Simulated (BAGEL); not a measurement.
# NaLi (SMILES [Li][Na]), step by step

Aim: a single-point energy (HF/def2-TZVPP), then a single-point energy (CASPT2(2,2)/def2-TZVPP) of NaLi. 

Program for the calculation: BAGEL 1.2.2.

1 further run of the same task is left out (set aside as unsound or not needed).

**What is known from experiment.**

LiNa, the free gas-phase molecule: measured properties

Q: How long is the bond?
A: A compiled Li–Na distance is 2.885 Å [7]. Another reference work gives rₑ = 2.81 Å for the X ¹Σ⁺ ground state [6], an old value that is too short beside the usual 2.89 Å. Its rotational constant, Bₑ = 0.396 cm⁻¹ [6], corresponds to the same short bond and is likewise doubtful; the usual value is near 0.376 cm⁻¹.

Q: What is the vibrational frequency?
A: The compiled spectroscopic ωₑ of the ground state is 257.0 cm⁻¹ [6]. This is already a harmonic constant, so it can be set beside a calculated harmonic frequency without an anharmonic correction.

Q: How strongly is the molecule bound?
A: Compiled energies for dissociation are 0.91 eV [2][3] and 86.6 ± 6.3 kJ/mol [4], which agree within the stated uncertainty. The 0.91 eV figure is an older one, slightly above the modern zero-kelvin value. Zero-point energy puts a zero-kelvin dissociation energy about 0.016 eV below the calculated well depth; at room temperature, to which the value in [2] refers, thermal terms of about 0.03 eV act the other way.

Q: What energy is needed to ionise it?
A: The compiled first ionisation energy is 5.05 ± 0.04 eV [1].

Q: What are its electric properties?
A: The compiled dipole moment is 0.463 D [5]. The average ground-state polarizability is 40 × 10⁻²⁴ cm³ [8], an old value better suited to a general check than to a fine test.

Sources

[1] a printed reference work, on gas-phase ionization energies and ion heats of formation
[2] a printed reference work, on covalent bonding in s-state diatomic molecules
[3] a printed reference work, on covalent bonding in simple diatomic molecules
[4] a printed reference work, on dissociation energies of small intermetallic molecules
[5] a printed reference work, on electric dipole moments of small molecules
[6] a printed reference work, on spectroscopic constants of diatomic molecules
[7] a printed reference work, on bond lengths in diatomic and molecular halides and metals
[8] a printed reference work, on average electric dipole polarizabilities of molecules

The runs below aren't set against these values.

**1. The molecule**

NaLi: 2 atoms, total charge 0, spin state singlet. SMILES: `[Li][Na]`. The Li1–Na2 distance was set to 4.075 Å, away from the relaxed value.

Bond lengths: Li1–Na2 4.075 Å.

**2. The energy at HF/def2-TZVPP (density fitting with tzvpp-jkfit) (run 1)**

input.json

```json
{ "bagel": [

{
  "title": "molecule",
  "basis": "tzvpp",
  "df_basis": "tzvpp-jkfit",
  "angstrom": "true",
  "geometry": [
    { "atom": "Li", "xyz": [       0.000000,       0.000000,      -1.264500 ] },
    { "atom": "Na", "xyz": [       0.000000,       0.000000,       2.810000 ] }
  ]
},

{
  "title": "hf"
},

{
  "title": "print",
  "file": "orbitals.molden",
  "orbitals": "true"
}

]}
```

The run is started by

```bash
$ BAGEL_NUM_THREADS=1 BAGEL input.json > input.out
```

The log of the run:

```text
* using 1 threads per process

  ===============================================================
  ===============================================================

  *** Geometry ***

  { "atom" : "Li", "xyz" : [      0.000000,      0.000000,     -2.389559 ] },
  { "atom" : "Na", "xyz" : [      0.000000,      0.000000,      5.310130 ] },

  Number of auxiliary basis functions:      163

  Since a DF basis is specified, we compute 2- and 3-index integrals:
    o Being stored without compression. Storage requirement is 0.003 GB

  Number of basis functions:       51
  Number of electrons      :       14

    * METHOD: MOLECULE                             0.02

  *** RHF ***

  === Nuclear Repulsion ===
     4.2858873364

      * DIIS with orbital gradients will be used.

  === RHF iteration (tzvpp) ===
      0       -169.26987314          0.00206087           0.00
      1       -169.27227373          0.00049634           0.00
      2       -169.27252250          0.00016334           0.00
      3       -169.27255834          0.00001978           0.00
      4       -169.27255970          0.00000538           0.00
      5       -169.27255977          0.00000103           0.00
      6       -169.27255977          0.00000031           0.00
      7       -169.27255977          0.00000003           0.00
      8       -169.27255977          0.00000001           0.00
    * SCF iteration converged.

    * Permanent dipole moment:
           (    0.000000,    -0.000000,    -0.439545) a.u.

    * METHOD: HF                                   0.05

    * METHOD: PRINT                                0.00

  ===============================================================
```

Wall time 0.24 s (1 thread of Arm Neoverse V2, shared host).

**3. A single-point energy at CASPT2(2,2)/def2-TZVPP (density fitting with tzvpp-jkfit, 2 states averaged) (run 2)**

input.json, as its differences from that of step 2:

```diff
@@ -6,3 +6,3 @@
   "df_basis": "tzvpp-jkfit",
-  "angstrom": "true",
+  "angstrom": true,
   "geometry": [
@@ -18,5 +18,26 @@
 {
+  "title": "casscf",
+  "nstate": 2,
+  "nact": 2,
+  "nclosed": 6,
+  "active": [7, 8],
+  "maxiter": 200,
+  "natocc": true
+},
+
+{
   "title": "print",
   "file": "orbitals.molden",
-  "orbitals": "true"
+  "orbitals": true
+},
+
+{
+  "title": "smith",
+  "method": "caspt2",
+  "ms": true,
+  "xms": true,
+  "sssr": true,
+  "shift": 0.3,
+  "shift_imag": true,
+  "ncore": 1
 }
```

The run is started by

```bash
$ BAGEL_NUM_THREADS=1 BAGEL input.json > input.out
```

The log of the run:

```text
* using 1 threads per process

  ===============================================================
  ===============================================================

  *** Geometry ***

  { "atom" : "Li", "xyz" : [      0.000000,      0.000000,     -2.389559 ] },
  { "atom" : "Na", "xyz" : [      0.000000,      0.000000,      5.310130 ] },

  Number of auxiliary basis functions:      163

  Since a DF basis is specified, we compute 2- and 3-index integrals:
    o Being stored without compression. Storage requirement is 0.003 GB

  Number of basis functions:       51
  Number of electrons      :       14

    * METHOD: MOLECULE                             0.02

  *** RHF ***

  === Nuclear Repulsion ===
     4.2858873364

      * DIIS with orbital gradients will be used.

  === RHF iteration (tzvpp) ===
      0       -169.26987314          0.00206087           0.00
      1       -169.27227373          0.00049634           0.00
      2       -169.27252250          0.00016334           0.00
      3       -169.27255834          0.00001978           0.00
      4       -169.27255970          0.00000538           0.00
      5       -169.27255977          0.00000103           0.00
      6       -169.27255977          0.00000031           0.00
      7       -169.27255977          0.00000003           0.00
      8       -169.27255977          0.00000001           0.00
    * SCF iteration converged.

    * Permanent dipole moment:
           (    0.000000,    -0.000000,    -0.439545) a.u.

    * METHOD: HF                                   0.05

  ---------------------------
      CASSCF calculation
  ---------------------------

    ==== Active orbitals : =====
         Orbital 7
         Orbital 8
    ============================

    * nstate   :      2
    * nclosed  :      6
    * nact     :      2
    * nvirt    :     43
  === CASSCF iteration (tzvpp) ===

    * Using the second-order algorithm

      0  0      -169.28136785     3.98e-03      0.00
      0  1      -169.20585434     0.00e+00      0.00

      1  0      -169.27911336     9.60e-04      0.02
      1  1      -169.22138301     0.00e+00      0.02

      2  0      -169.28178834     2.05e-04      0.01
      2  1      -169.22094071     0.00e+00      0.01

      3  0      -169.28206104     3.15e-05      0.01
      3  1      -169.22070857     0.00e+00      0.01

      4  0      -169.28213157     7.24e-06      0.01
      4  1      -169.22063937     0.00e+00      0.01

      5  0      -169.28214938     1.75e-06      0.01
      5  1      -169.22062164     0.00e+00      0.01

      6  0      -169.28215377     4.29e-07      0.01
      6  1      -169.22061725     0.00e+00      0.01

      7  0      -169.28215485     1.05e-07      0.02
      7  1      -169.22061617     0.00e+00      0.02

      8  0      -169.28215512     2.58e-08      0.01
      8  1      -169.22061590     0.00e+00      0.01

      9  0      -169.28215518     6.34e-09      0.01
      9  1      -169.22061584     0.00e+00      0.01

    * Second-order optimization converged. *

     guess   0:   closed ..                   open 11
     guess   1:   closed 1.                   open ..

  === FCI iteration ===

      0  0      -169.28200940     2.69e-03      0.00
      0  1      -169.22051017     1.91e-03      0.00

      1  0 *    -169.28215518     1.53e-16      0.00
      1  1 *    -169.22061584     1.30e-16      0.00

     * ci vector, state   0, <S^2> = 0.0000
       2.    -0.6989423124
       ab    -0.5053451516
       ba    -0.5053451516

     * ci vector, state   1, <S^2> = 0.0000
       2.     0.7141309941
       ba    -0.4945970862
       ab    -0.4945970862

    * METHOD: CASSCF                               0.14

    * METHOD: PRINT                                0.00

  === SMITH program ===

    * freezing 1 orbital
    * SS-SR internal contraction is used

    * Approximate memory requirement for SMITH calulation per MPI process:
      o Storage requirement for T-amplitude, lambda, and residual is 0.00 GB
      o Storage requirement for MO integrals is 0.00 GB

  ++ State-averaged Fock matrix over basis states ++

                         0                   1
     0       -0.2235764600        0.0475630508
     1        0.0475630508       -0.1819380038

  ++ Extended multi-state CASPT2 (XMS-CASPT2) rotation matrix ++

                         0                   1
     0       -0.8369548516       -0.5472719400
     1        0.5472719400       -0.8369548516

  ++ Reference energies in XMS basis ++

                         0                   1
     0     -169.2637237445       -0.0281876005
     1       -0.0281876005     -169.2390472751

    * Calculating and saving rdm4f

    * Zeroth order energy : state  0       -0.2546772093
    * Zeroth order energy : state  1       -0.1508372545

    * CASPT2 iteration is performed using orthogonal basis

      -------------------------------------------  CASPT2 iteration  ---------------------------------------------------
       #      aibj      arbs      arbi      airj      risj      airs      arst      rist         Etot      error   time
      ------------------------------------------------------------------------------------------------------------------

       0  -0.18437  -0.01219  -0.00407  -0.00184  -0.00001  -0.00033  -0.00207  -0.00000   -0.2048816  0.0001329   0.02
       1  -0.18437  -0.01219  -0.00407  -0.00184  -0.00001  -0.00033  -0.00208  -0.00000   -0.2048886  0.0000044   0.01
       2  -0.18437  -0.01219  -0.00407  -0.00184  -0.00001  -0.00033  -0.00208  -0.00000   -0.2048886  0.0000001   0.01

       0  -0.18437  -0.00450  -0.00465  -0.00160  -0.00001  -0.00036  -0.00145  -0.00000   -0.1969380  0.0000896   0.01
       1  -0.18437  -0.00450  -0.00465  -0.00160  -0.00001  -0.00036  -0.00145  -0.00000   -0.1969409  0.0000033   0.01
       2  -0.18437  -0.00450  -0.00465  -0.00160  -0.00001  -0.00036  -0.00145  -0.00000   -0.1969409  0.0000001   0.01

      ------------------------------------------------------------------------------------------------------------------

    * CASPT2 energy : state  0     -169.4731523583
        w/o shift correction       -169.4686123023
        reference weight              0.9598946498

    * CASPT2 energy : state  1     -169.4387688916
        w/o shift correction       -169.4359882079
        reference weight              0.9703575952

    * MS-CASPT2 Heff
           -169.4731523583       -0.0259031809
             -0.0259031809     -169.4387688916

    * MS-CASPT2 rotation matrix
             -0.8811875910        0.4727667813
             -0.4727667813       -0.8811875910

    * XMS-CASPT2 rotation matrix
              0.9962462230        0.0865647912
             -0.0865647912        0.9962462230

    * MS-CASPT2 energy : state  0     -169.4870496982
    * MS-CASPT2 energy : state  1     -169.4248715517

    * METHOD: SMITH                                0.13

  ===============================================================
```

Run time: 0.5 s. Hardware: 1 thread of Arm Neoverse V2, shared host.

**4. Results**

| quantity | value |
| --- | --- |
| run 1, HF/def2-TZVPP: total energy | -169.27256 Eh |
| run 1, HF/def2-TZVPP: dipole moment | 1.12 D |
| run 1, HF/def2-TZVPP: HOMO energy | -4.20 eV |
| run 1, HF/def2-TZVPP: LUMO energy | -0.20 eV |
| run 1, HF/def2-TZVPP: HOMO–LUMO gap | 4.00 eV |
| run 2, CASPT2(2,2)/def2-TZVPP: energy of the lowest of 2 roots | -169.48705 Eh |
| run 2, CASPT2(2,2)/def2-TZVPP: lowest excitation energy within this active space | 1.69 eV |

In words: The orbitals (run 2, CASPT2(2,2)/def2-TZVPP) are averaged over several states, so each root lies above its own optimum (it can stand above Hartree-Fock), and forces and dipoles share that bias.
